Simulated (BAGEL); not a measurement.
# GeH4 (germane): HF/3-21G (density fitting with qzvpp-jkfit)

Aim: the vertical ionisation energy of GeH4 (germane) at HF/3-21G (density fitting with qzvpp-jkfit), from 2 runs. 

The calculation is run with BAGEL 1.2.2.

3 further runs of the same task are left out: 1 that didn't finish, 2 set aside as unsound or not needed. Runs told in other sessions of the task aren't counted.

**Experimental background.**

All the values below are taken from reference works and serve as general checks on a calculation rather than fine tests.

The Ge-H bond length of the tetrahedral molecule is given as 1.5251 Å, from infrared and Raman spectroscopy [2], and as 1.527 Å [1]. The two differ by about 0.002 Å, so either can serve as the reference for a computed geometry.

The fundamentals from vibrational spectroscopy are ν1 (a1) at 2106 cm⁻¹, ν2 (e) at 930.9 cm⁻¹, ν3 (t2) at 2113.6 cm⁻¹ and ν4 (t2) at 819.3 cm⁻¹ [3]. The antisymmetric stretch is also listed at 2114 cm⁻¹ [1]. In these older values the two stretches lie about 8 cm⁻¹ apart; later high-resolution work puts them closer still, within roughly 1 cm⁻¹, so their order is a poor test of a harmonic calculation. Against a static calculation, zero-point motion lengthens the bond by roughly 0.01 Å, and anharmonicity lowers the stretching fundamentals by roughly 80 cm⁻¹ from their harmonic values.

Soft X-ray absorption shows Ge 3p excitation lines at 124.7 and 129.7 eV [4]. These compare with energies of core-excited states, not with ground-state orbital energies.

The ⁷³Ge NMR shift is −283.7 ppm relative to Me4Ge [5], probably measured in the liquid or in solution rather than in the gas, so it is only a rough guide for the free molecule; a computed counterpart needs the shielding of both molecules at the same level of theory.

Two energies call for caution. The proton affinity, for formation of GeH5⁺, is 166.2 kcal/mol from work of 1980 [6]; it is tied to the scale of its time, and the later scale is higher. The first ionisation potential is listed as 11.33 eV [6], an old onset value well above the adiabatic threshold of about 10.5 eV from later photoionisation work, and it is not a sound reference for an adiabatic calculation.

Sources

[1] a printed reference work, on XH stretching frequencies of simple hydrides
[2] a printed reference work, on gas-phase molecular structures, bond lengths and angles
[3] a printed reference work, on vibrational frequencies of small polyatomic molecules
[4] a printed reference work, on synchrotron absorption and photoionization spectroscopy of molecules
[5] a printed reference work, on NMR chemical shifts of germanium, tin and lead
[6] a printed reference work, on gas-phase ion energetics and ionization potentials

The runs below aren't set against these values.

## (1) The molecule

GeH4: 5 atoms, total charge 0, spin state singlet. As SMILES, `[GeH4]`. The coordinates come from a PBE0-D4/def2-TZVP relaxation.

Bond lengths: Ge1–H2 1.534 Å, Ge1–H3 1.534 Å, Ge1–H4 1.534 Å, Ge1–H5 1.534 Å. Angles: H2–Ge1–H3 109.5°, H2–Ge1–H4 109.5°, H2–Ge1–H5 109.5°, H3–Ge1–H4 109.5°, H3–Ge1–H5 109.5°, H4–Ge1–H5 109.5°.

## (2) A single-point energy at HF/3-21G (density fitting with qzvpp-jkfit)

The input, calc.json:

```json
{ "bagel": [

{
  "title": "molecule",
  "basis": "3-21g",
  "df_basis": "qzvpp-jkfit",
  "angstrom": true,
  "geometry": [
    { "atom": "Ge", "xyz": [       0.000100,       0.000100,       0.000000 ] },
    { "atom": "H", "xyz": [       1.148100,      -0.756300,       0.680600 ] },
    { "atom": "H", "xyz": [      -1.238800,      -0.030000,       0.904200 ] },
    { "atom": "H", "xyz": [      -0.329200,      -0.669100,      -1.340600 ] },
    { "atom": "H", "xyz": [       0.419800,       1.455400,      -0.244100 ] }
  ]
},

{
  "title": "hf"
},

{
  "title": "print",
  "file": "orbitals.molden",
  "orbitals": true
}

]}
```

Run with:

```bash
BAGEL_NUM_THREADS=1 BAGEL calc.json > calc.out
```

The program printed:

```text
* using 1 threads per process

  ===============================================================
  ===============================================================

  *** Geometry ***

  { "atom" : "Ge", "xyz" : [      0.000189,      0.000189,      0.000000 ] },
  { "atom" : "H", "xyz" : [      2.169595,     -1.429200,      1.286148 ] },
  { "atom" : "H", "xyz" : [     -2.340993,     -0.056692,      1.708690 ] },
  { "atom" : "H", "xyz" : [     -0.622098,     -1.264416,     -2.533367 ] },
  { "atom" : "H", "xyz" : [      0.793307,      2.750307,     -0.461282 ] },

  Number of auxiliary basis functions:      338

  Since a DF basis is specified, we compute 2- and 3-index integrals:
    o Being stored without compression. Storage requirement is 0.002 GB

  Number of basis functions:       30
  Number of electrons      :       36

    * METHOD: MOLECULE                             0.06

  *** RHF ***

  === Nuclear Repulsion ===
    45.4204241998

      * DIIS with orbital gradients will be used.

  === RHF iteration (3-21g) ===
      0      -2067.60601183          0.00816555           0.01
      1      -2067.61803986          0.00192201           0.01
      2      -2067.61869047          0.00009909           0.01
      3      -2067.61869546          0.00002120           0.01
      4      -2067.61869577          0.00000359           0.01
      5      -2067.61869578          0.00000024           0.01
      6      -2067.61869578          0.00000002           0.01
      7      -2067.61869578          0.00000000           0.01
    * SCF iteration converged.

    * Permanent dipole moment:
           (   -0.000266,    -0.000190,     0.000037) a.u.

    * METHOD: HF                                   0.15

    * METHOD: PRINT                                0.00

  ===============================================================
```

Wall time 0.38 s (1 thread of Arm Neoverse V2, shared host).

## (3) The doublet cation

The input, input.json:

```json
{ "bagel": [

{
  "title": "molecule",
  "basis": "3-21g",
  "df_basis": "qzvpp-jkfit",
  "angstrom": true,
  "geometry": [
    { "atom": "Ge", "xyz": [    0.000100,    0.000100,    0.000000 ] },
    { "atom": "H", "xyz": [    1.148100,   -0.756300,    0.680600 ] },
    { "atom": "H", "xyz": [   -1.238800,   -0.030000,    0.904200 ] },
    { "atom": "H", "xyz": [   -0.329200,   -0.669100,   -1.340600 ] },
    { "atom": "H", "xyz": [    0.419800,    1.455400,   -0.244100 ] }
  ]
},
{
  "title": "uhf",
  "charge": 1,
  "nopen": 1
},
{
  "title": "print",
  "file": "orbitals.molden",
  "orbitals": true
}

]}
```

Run with:

```bash
BAGEL_NUM_THREADS=1 BAGEL input.json > input.out
```

The program printed:

```text
* using 1 threads per process

  ===============================================================
  ===============================================================

  *** Geometry ***

  { "atom" : "Ge", "xyz" : [      0.000189,      0.000189,      0.000000 ] },
  { "atom" : "H", "xyz" : [      2.169595,     -1.429200,      1.286148 ] },
  { "atom" : "H", "xyz" : [     -2.340993,     -0.056692,      1.708690 ] },
  { "atom" : "H", "xyz" : [     -0.622098,     -1.264416,     -2.533367 ] },
  { "atom" : "H", "xyz" : [      0.793307,      2.750307,     -0.461282 ] },

  Number of auxiliary basis functions:      338

  Since a DF basis is specified, we compute 2- and 3-index integrals:
    o Being stored without compression. Storage requirement is 0.002 GB

  Number of basis functions:       30
  Number of electrons      :       36

    * METHOD: MOLECULE                             0.06

  *** Open-shell HF ***

  === Nuclear Repulsion ===
    45.4204241998

      * DIIS with orbital gradients will be used.

  === UHF iteration (3-21g) ===
      0      -2067.12595910          0.02630437           0.02
      1      -2067.18010215          0.00836377           0.02
      2      -2067.18488143          0.00390724           0.02
      3      -2067.18634874          0.00142829           0.02
      4      -2067.18656991          0.00049840           0.02
      5      -2067.18661724          0.00040178           0.02
      6      -2067.18671069          0.00028953           0.02
      7      -2067.18680638          0.00015653           0.02
      8      -2067.18684398          0.00005086           0.02
      9      -2067.18684533          0.00002844           0.02
     10      -2067.18684578          0.00002194           0.02
     11      -2067.18684605          0.00001765           0.02
     12      -2067.18684618          0.00001132           0.02
     13      -2067.18684624          0.00000629           0.02
     14      -2067.18684631          0.00000350           0.02
     15      -2067.18684634          0.00000224           0.02
     16      -2067.18684635          0.00000097           0.02
     17      -2067.18684635          0.00000049           0.02
     18      -2067.18684635          0.00000028           0.02
     19      -2067.18684635          0.00000015           0.02
     20      -2067.18684635          0.00000008           0.02
     21      -2067.18684635          0.00000005           0.02
     22      -2067.18684635          0.00000001           0.02
     23      -2067.18684635          0.00000001           0.02
     24      -2067.18684635          0.00000001           0.02
     25      -2067.18684635          0.00000001           0.02
     26      -2067.18684635          0.00000001           0.02
     27      -2067.18684635          0.00000001           0.02
     28      -2067.18684635          0.00000001           0.02
     29      -2067.18684635          0.00000001           0.02
     30      -2067.18684635          0.00000001           0.02
     31      -2067.18684635          0.00000001           0.02
     32      -2067.18684635          0.00000001           0.02
     33      -2067.18684635          0.00000001           0.02
     34      -2067.18684635          0.00000001           0.02
    * SCF iteration converged.

    * S^2 (UHF) is 0.7602

    * Permanent dipole moment:
           (    0.677902,     0.016358,    -0.494798) a.u.

    * METHOD: UHF                                  0.74

    * METHOD: PRINT                                0.00

  ===============================================================
```

It took 0.97 s on 1 thread of Arm Neoverse V2, shared host.

## (4) Results

Level: HF/3-21G (density fitting with qzvpp-jkfit).

```
                                          quantity           value
                        singlet GeH4: total energy  -2067.61870 Eh
                       singlet GeH4: dipole moment          0.00 D
                         singlet GeH4: HOMO energy       -12.80 eV
                         singlet GeH4: LUMO energy         4.93 eV
                       singlet GeH4: HOMO–LUMO gap        17.73 eV
                      doublet cation: total energy  -2067.18685 Eh
                              doublet cation: ⟨S²⟩           0.760
vertical ionisation energy (to the doublet cation)       11.751 eV
```

Removing an electron at fixed nuclei costs 11.75 eV (1134 kJ/mol). −ε(HOMO) before ionisation, 12.80 eV, is 1.05 eV above this ionisation energy.
